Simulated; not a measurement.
**CH₆Si: basis-set convergence**

Aim: see how fast density functionals and correlated methods converge with the basis set for CH₆Si.

Program: an electronic-structure code, Gaussian basis. Level of theory: one geometry, several basis sets. These are calculated values, not measurements.

Plan: PBE0-D4/def2-SVP; ωB97M-V/def2-SVP; PBE0-D4/def2-QZVPP; ωB97M-V/def2-QZVPP; CCSD(T)/cc-pV(D+d)Z; CCSD(T)/cc-pV(T+d)Z; CCSD(T)/cc-pV(Q+d)Z; the functionals' def2-TZVPP values are taken from earlier runs.

**1. Structure used throughout**

An earlier PBE0-D4 in a triple-zeta def2 set relaxation fixed the geometry.

SMILES `C[SiH3]`, 8 atoms, charge 0, spin multiplicity 1.

Atoms are counted from 1 here; the program's logs count them from 0.

Bond lengths: C1–Si2 1.871 Å, C1–H3 1.092 Å, C1–H4 1.092 Å, C1–H5 1.092 Å, Si2–H6 1.488 Å, Si2–H7 1.488 Å, Si2–H8 1.488 Å. Angles: Si2–C1–H3 110.8°, Si2–C1–H4 110.8°, Si2–C1–H5 110.8°, H3–C1–H4 108.1°, H3–C1–H5 108.1°, H4–C1–H5 108.1°, C1–Si2–H6 110.7°, C1–Si2–H7 110.7°, C1–Si2–H8 110.7°, H6–Si2–H7 108.2°, H6–Si2–H8 108.2°, H7–Si2–H8 108.2°.

**2. PBE0-D4 in def2-SVP**

Input file in.yaml:

```yaml
crystal:
  periodic: [false, false, false]
  atoms:
    - {symbol: C, position_ang: [-0.169989, 0.232649, -0.947362]}
    - {symbol: Si, position_ang: [0.173933, -0.221708, 0.834524]}
    - {symbol: H, position_ang: [-1.229034, 0.105715, -1.182287]}
    - {symbol: H, position_ang: [0.406739, -0.398799, -1.626717]}
    - {symbol: H, position_ang: [0.098484, 1.273513, -1.140750]}
    - {symbol: H, position_ang: [-0.614764, 0.638065, 1.758206]}
    - {symbol: H, position_ang: [1.616791, -0.045602, 1.153256]}
    - {symbol: H, position_ang: [-0.190161, -1.640832, 1.095229]}
basis:
  gaussian: {orbitals: def2-SVP}
hamiltonian: {xc: pbe0, dispersion: d4}
output: {orbitals: {seedname: orbitals}}
```

Launch:

```sh
> dft run in.yaml --threads 2 --pin off --events-out ev --progress --plain --max-ram 32768MiB --backend cpu
```

The runs that follow: ωB97M-V in def2-SVP; PBE0-D4 in def2-QZVPP; ωB97M-V in def2-QZVPP; CCSD(T) in cc-pV(D+d)Z; CCSD(T) in cc-pV(T+d)Z; CCSD(T) in cc-pV(Q+d)Z.

Before running them: what should the planned runs give, taken together? Wanted: MP2 correlation recovered, cc-pV(D+d)Z; MP2 correlation recovered, cc-pV(T+d)Z; MP2 correlation recovered, cc-pV(Q+d)Z; CCSD(T) limit from def2 sets; PBE0-D4: double and triple zeta above quadruple; ωB97M-V: double and triple zeta above quadruple.

The runs gave:

```
                                                                 quantity          value
                                   MP2 correlation recovered, cc-pV(D+d)Z         73.1 %
                                   MP2 correlation recovered, cc-pV(T+d)Z         89.9 %
                                   MP2 correlation recovered, cc-pV(Q+d)Z         95.8 %
CCSD(T) limit from def2 sets (earlier runs) less the limit of this series        -21 meV
                          PBE0-D4: double and triple zeta above quadruple  4.37, 0.34 eV
                          ωB97M-V: double and triple zeta above quadruple  4.51, 0.32 eV
```

**Reading.** For PBE0-D4 the step from double to triple zeta gains 4.03 eV and the next only 0.34 eV. Correlation climbs from 73 % (cc-pV(D+d)Z) to 96 % (cc-pV(Q+d)Z) of the limit; Hartree-Fock is 0.052 eV from its own by then. A limit from the def2 sets, made apart, differs by 21 meV, a least measure of the doubt on such a limit. Total energies overstate the basis error of differences, where much of it tends to cancel. The LUMO of ωB97M-V is positive and keeps falling with the basis (3.03 to 1.55 eV): an unbound level that the basis holds in place.

**Sources of the measured values.**

Methylsilane is a symmetric rotor whose threefold axis runs along the C–Si bond. A compilation of rotational spectroscopy gives the rotational constant B, perpendicular to that axis, as 10968.96 MHz [5]. The compiled C–Si bond length is 1.867 Å [4], and the compiled electric dipole moment of the gas-phase molecule is 0.735 D [1].

The gas-phase heat of formation from the elements is listed as −8.0 kcal/mol, a compiled experimental value [3]. For breaking one Si–H bond to give CH₃SiH₂ and H, a reference work lists an enthalpy of 374.9 kJ/mol at 298 K [6]; this is an older value, and later work puts it higher. Zero-point energy, only partly offset by thermal terms, places this enthalpy roughly 20 kJ/mol below the static bond energy.

Fragmentation on ionization was studied in the gas phase by electron impact with the retarding potential difference method. The compiled appearance energies are 11.45 ± 0.05 eV for CH₄Si⁺, formed with loss of H₂, 11.80 ± 0.05 eV for CH₅Si⁺, formed with loss of H, and 14.05 ± 0.05 eV for CH₃Si⁺, formed with loss of H₂ and H [2]. Among these three channels, loss of H₂ thus opens first, 0.35 eV below loss of a hydrogen atom. These energies are onsets of ion formation, not adiabatic reaction energies.

Sources

[1] a printed reference work, on gas-phase electric dipole moments of small molecules
[2] a printed reference work, on ionization and appearance potentials of silicon compounds
[3] a printed reference work, on calculated and experimental heats of formation of molecules
[4] a printed reference work, on pi bonding and geometry of small molecules
[5] a printed reference work, on rotational energy levels of symmetric rotor molecules
[6] a printed reference work, on bond dissociation energies of polyatomic molecules
